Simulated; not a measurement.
# One shape, several levels: doublet [OF2]+

Wanted: a comparison of 6 runs (UHF/STO-3G, U-r2SCAN/STO-3G, UB3LYP/STO-3G, RPA@PBE/STO-3G, UCCSDT/STO-3G, UCCSD(T)/STO-3G) of doublet [OF2]+. 

The calculation is run with an electronic-structure code.

50 further runs of the same task are left out: 8 that didn't finish, 42 set aside as unsound or not needed.

**What is known from experiment.**

Oxygen difluoride, F₂O: measured properties of the free molecule

Oxygen difluoride is a bent molecule of C₂ᵥ symmetry, in which two equal single bonds join the fluorine atoms to a central oxygen that keeps two lone pairs. All values here are for the gas and come from reference works.

Microwave spectroscopy gives an equilibrium O–F distance of 1.4053 Å and an equilibrium F–O–F angle of 103.07° [6]. Another compilation lists 1.42 Å [5], an older value that is too long by about 0.015 Å. The angle hardly changes between compilations: 103.1° for the effective r₀ structure [4] and 103.2° [5].

Because the two fluorine atoms lie close to the axis of least inertia, the molecule is a near-prolate asymmetric top. Its rotational constants in the ground vibrational level are A₀ = 1.961 cm⁻¹, B₀ = 0.363 cm⁻¹ and C₀ = 0.306 cm⁻¹ [4].

Although the bonds are polar, the total dipole moment is small, listed as 0.297 D [7] and 0.30 D [8]. A further entry of 0.2 D [5] is old and coarse, and is too low.

The bonds are weak, and the molecule lies slightly above its elements in enthalpy. The formation enthalpy of the ideal gas at 0 K is 6.40 ± 0.38 kcal/mol [3]. The standard enthalpy of formation is given as 24.7 kJ/mol [1], or about 5.9 kcal/mol; an older compiled value at 298.15 K is 5.5 kcal/mol [2], which is somewhat low. The step from 6.40 to 5.9 kcal/mol is about what the heat contents of the molecule and its elements require between 0 K and room temperature. Zero-point energy matters here: it raises the 0 K formation enthalpy by roughly 0.7 kcal/mol over the static reaction energy, which is more than the quoted uncertainty.

Sources

[1] a printed reference work, on thermochemical data of elements and inorganic compounds
[2] a printed reference work, on heats and free energies of formation, inorganic compounds
[3] a printed reference work, on enthalpies of formation of small gas molecules
[4] a printed reference work, on rotational constants and geometry of small molecules
[5] a printed reference work, on dipole moments and bond data of small molecules
[6] a printed reference work, on gas-phase molecular structures of inorganic molecules
[7] a printed reference work, on dielectric and surface properties of inorganic substances
[8] a printed reference work, on bond lengths and dipole moments of small molecules

The runs below aren't set against these values.

### 1 The structure to begin with

[OF2]+: 3 atoms, total charge +1, spin state doublet. As SMILES of the parent species, `FOF`. The shape is that of a GFN2-xTB optimisation. That shape belongs to the parent species and isn't relaxed for this state.

Bond lengths: F1–O2 1.366 Å, O2–F3 1.366 Å. Angles: F1–O2–F3 106.0°.

### 2 The energy at UHF/STO-3G (run 1)

molecule.yaml

```yaml
crystal:
  periodic: [false, false, false]
  atoms:
    - symbol: F
      position_ang: [0.956190, -0.330530, 0.490900]
    - symbol: O
      position_ang: [0.000730, 0.544900, 0.060070]
    - symbol: F
      position_ang: [-0.956920, -0.214370, -0.550970]
basis:
  gaussian: {orbitals: STO-3G}
total_charge: 1
magnetization: {spin_polarized: true, initial_magnetization: 1}
hamiltonian: {xc: hf}
accuracy: high
```

Started as:

```sh
dft run molecule.yaml --threads 1 --pin off --max-ram 2610MiB --events-out events.jsonl --progress --plain --runs-dir runs
```

Log:

```text
Warning: RAYON_NUM_THREADS=1 ignored (pool sized by the plan → 1); use --threads N
Functional definition: HF
  name "HF"
  exchange = exact_x
  correlation = 0
250 factors; integrals over basis functions are off by at most 4.7e-8 eV
mean field evaluation 1: about -7326.0638 eV, gradient 2.8e1 eV
mean field evaluation 2: about -7326.2306 eV, gradient 2.8e1 eV
mean field evaluation 4: about -7331.3924 eV, gradient 3.2e0 eV
mean field evaluation 8: about -7332.0678 eV, gradient 6.1e-1 eV
mean field evaluation 16: about -7332.0922 eV, gradient 1.4e-8 eV
mean field -7332.09217699 eV, -269.4494176339 hartree, gradient 9.4e-8 eV, S^2 0.874649; 0 other end points of the search recorded, 0 dependent functions left out
reference -7332.09217699 eV, -269.4494176339 hartree; 13, 12 occupied and 2, 3 virtual orbitals, 250 factors
Total energy: -7332.09217699 eV, -269.4494176339 hartree
```

Wall time 0.08 s (1 thread of Arm Neoverse V2, shared host).

### 3 A single-point energy at U-r2SCAN/STO-3G (run 2)

molecule.yaml

```yaml
crystal:
  periodic: [false, false, false]
  atoms:
    - {symbol: F, position_ang: [0.956190, -0.330530, 0.490900]}
    - {symbol: O, position_ang: [0.000730, 0.544900, 0.060070]}
    - {symbol: F, position_ang: [-0.956920, -0.214370, -0.550970]}
basis:
  gaussian:
    orbitals: STO-3G
total_charge: 1
magnetization:
  spin_polarized: true
  initial_magnetization: 1
hamiltonian:
  xc: r2scan
accuracy: high
```

Started as:

```sh
dft run molecule.yaml --threads 1 --pin off --max-ram 2610MiB --events-out events.jsonl --progress --plain --runs-dir runs
```

Log:

```text
Warning: RAYON_NUM_THREADS=1 ignored (pool sized by the plan → 1); use --threads N
Functional definition: r2SCAN
  name "r2SCAN"
  parameter k0 = 0.174
  parameter k1 = 0.065
  parameter a1 = 4.9479
  exchange = r2scan_x(k0 = k0, k1 = k1, a1 = a1)
  correlation = r2scan_c
250 factors; integrals over basis functions are off by at most 4.7e-8 eV
mean field evaluation 1: about -7357.6847 eV, gradient 1.7e1 eV
mean field evaluation 2: about -7348.4052 eV, gradient 4.3e1 eV
mean field evaluation 4: about -7359.2035 eV, gradient 1.8e0 eV
mean field evaluation 8: about -7359.1523 eV, gradient 4.3e-2 eV
mean field evaluation 16: about -7359.1523 eV, gradient 1.5e-6 eV
mean field -7359.15228891 eV, -270.4438584047 hartree, gradient 8.3e-8 eV, S^2 0.750474; 0 other end points of the search recorded, 0 dependent functions left out
reference -7359.15228901 eV, -270.4438584085 hartree; 13, 12 occupied and 2, 3 virtual orbitals, 250 factors
Total energy: -7359.15228901 eV, -270.4438584085 hartree
```

Run time: 2.5 s. Hardware: 1 thread of Arm Neoverse V2, shared host; peak memory 0.18 GiB.

Runs 3 to 4 aren't shown in full; the table further down has their settings and results.

### 4 The energy at UCCSDT/STO-3G (run 5)

job.yaml

```yaml
crystal:
  periodic: [false, false, false]
  atoms:
    - symbol: F
      position_ang: [0.956190, -0.330530, 0.490900]
    - symbol: O
      position_ang: [0.000730, 0.544900, 0.060070]
    - symbol: F
      position_ang: [-0.956920, -0.214370, -0.550970]
basis:
  gaussian:
    orbitals: STO-3G
total_charge: 1
magnetization:
  spin_polarized: true
  initial_magnetization: 1
correlation:
  method: ccsdt
  frozen_orbitals: {F: 1, O: 1}
accuracy: high
scf:
  omitted_lower_state_checks: [cluster_reference, increment]
```

Started as:

```sh
dft run job.yaml --threads 1 --pin off --max-ram 2610MiB --events-out events.jsonl --progress --plain --runs-dir runs
```

Log, cut to the lines that bear on the results:

```text
Warning: RAYON_NUM_THREADS=1 ignored (pool sized by the plan → 1); use --threads N
Functional definition: HF
  name "HF"
[...]
250 factors; integrals over basis functions are off by at most 4.7e-8 eV
[...]
mean field -7332.09217699 eV, -269.4494176339 hartree, gradient 9.4e-8 eV, S^2 0.874649; 1 other end points of the search recorded, 0 dependent functions left out
3 core orbitals not correlated: weight in the atoms' cores, before any rotation towards them, 1.000 or more for the frozen orbitals, at most 0.000 for the correlated occupied ones
reference -7332.09217699 eV, -269.4494176339 hartree; 10, 9 occupied and 2, 3 virtual orbitals, 250 factors
second order -2.54238204 eV of doubles, -0.00000000 eV of singles
cycle   1  -3.13061346 eV  change   -5.9e-1 eV  update   1.1e-1
[...]
cycle  38  -4.51851091 eV  change    1.4e-9 eV  update   1.1e-9
Total energy: -7336.61068790 eV, -269.6154698470 hartree
Checks for a lower state left out: cluster_reference, increment
```

It took 0.46 s on 1 thread of Arm Neoverse V2, shared host.

### 5 The energy at UCCSD(T)/STO-3G (run 6)

in.yaml

```yaml
crystal:
  periodic: [false, false, false]
  atoms:
    - {symbol: F, position_ang: [0.956190, -0.330530, 0.490900]}
    - {symbol: O, position_ang: [0.000730, 0.544900, 0.060070]}
    - {symbol: F, position_ang: [-0.956920, -0.214370, -0.550970]}
basis:
  gaussian:
    orbitals: STO-3G
total_charge: 1
magnetization:
  spin_polarized: true
  initial_magnetization: 1
correlation:
  method: ccsd_t
  frozen_orbitals: {F: 1, O: 1}
accuracy: high
scf:
  omitted_lower_state_checks: [cluster_reference, increment]
```

Started as:

```sh
dft run in.yaml --threads 1 --pin off --max-ram 2610MiB --events-out events.jsonl --progress --plain --runs-dir runs
```

Log, cut to the lines that bear on the results:

```text
Warning: RAYON_NUM_THREADS=1 ignored (pool sized by the plan → 1); use --threads N
Functional definition: HF
  name "HF"
[...]
250 factors; integrals over basis functions are off by at most 4.7e-8 eV
[...]
mean field -7332.09217699 eV, -269.4494176339 hartree, gradient 9.4e-8 eV, S^2 0.874649; 1 other end points of the search recorded, 0 dependent functions left out
3 core orbitals not correlated: weight in the atoms' cores, before any rotation towards them, 1.000 or more for the frozen orbitals, at most 0.000 for the correlated occupied ones
reference -7332.09217699 eV, -269.4494176339 hartree; 10, 9 occupied and 2, 3 virtual orbitals, 250 factors
second order -2.54238204 eV of doubles, -0.00000000 eV of singles
cycle   1  -3.13061347 eV  change   -5.9e-1 eV  update   1.0e-1
[...]
cycle  33  -4.33161619 eV  change  -2.1e-10 eV  update   1.7e-9
perturbative correction -0.10145672 eV, -0.0037284657 hartree
Total energy: -7336.52524991 eV, -269.6123300587 hartree
Checks for a lower state left out: cluster_reference, increment
```

Wall time 0.22 s (1 thread of Arm Neoverse V2, shared host).

### 6 Overview of the runs

| run | level | frozen core orbitals | energy (Eh) | ⟨S²⟩ | wall time |
| --- | --- | --- | --- | --- | --- |
| 1 | UHF/STO-3G | – | -269.449418 | 0.875 | 0.08 s |
| 2 | U-r2SCAN/STO-3G | – | -270.443858 | 0.750 | 2.5 s |
| 3 | UB3LYP/STO-3G | – | -270.477831 | 0.750 | 1 s |
| 4 | RPA@PBE/STO-3G | 3 | -269.703675 | 0.750 | 1 s |
| 5 | UCCSDT/STO-3G | 3 | -269.615470 | 0.875 | 0.46 s |
| 6 | UCCSD(T)/STO-3G | 3 | -269.612330 | 0.875 | 0.22 s |

### 7 What came out

```
                                          quantity          value
                               run 6: total energy  -269.61233 Eh
run 6: correlation energy (3 core orbitals frozen)     -162.9 mEh
                             run 6: (T) correction      -3.73 mEh
          run 6: ⟨S²⟩ of the reference determinant          0.875
                              run 6: T1 diagnostic          0.061
```

Below the UHF energy at the same shape and in the same basis (STO-3G): UCCSDT -166.1 mEh; UCCSD(T) -162.9 mEh. Totals of different functionals can't be ranked against each other. In runs 1, 2, 3, 4, 5, 6 the basis is minimal, so the values are rough. Spin contamination of the reference: run 1 ⟨S²⟩ = 0.87, run 5 ⟨S²⟩ = 0.87, run 6 ⟨S²⟩ = 0.87. All runs together took 5.3 s, the longest 2.5 s.
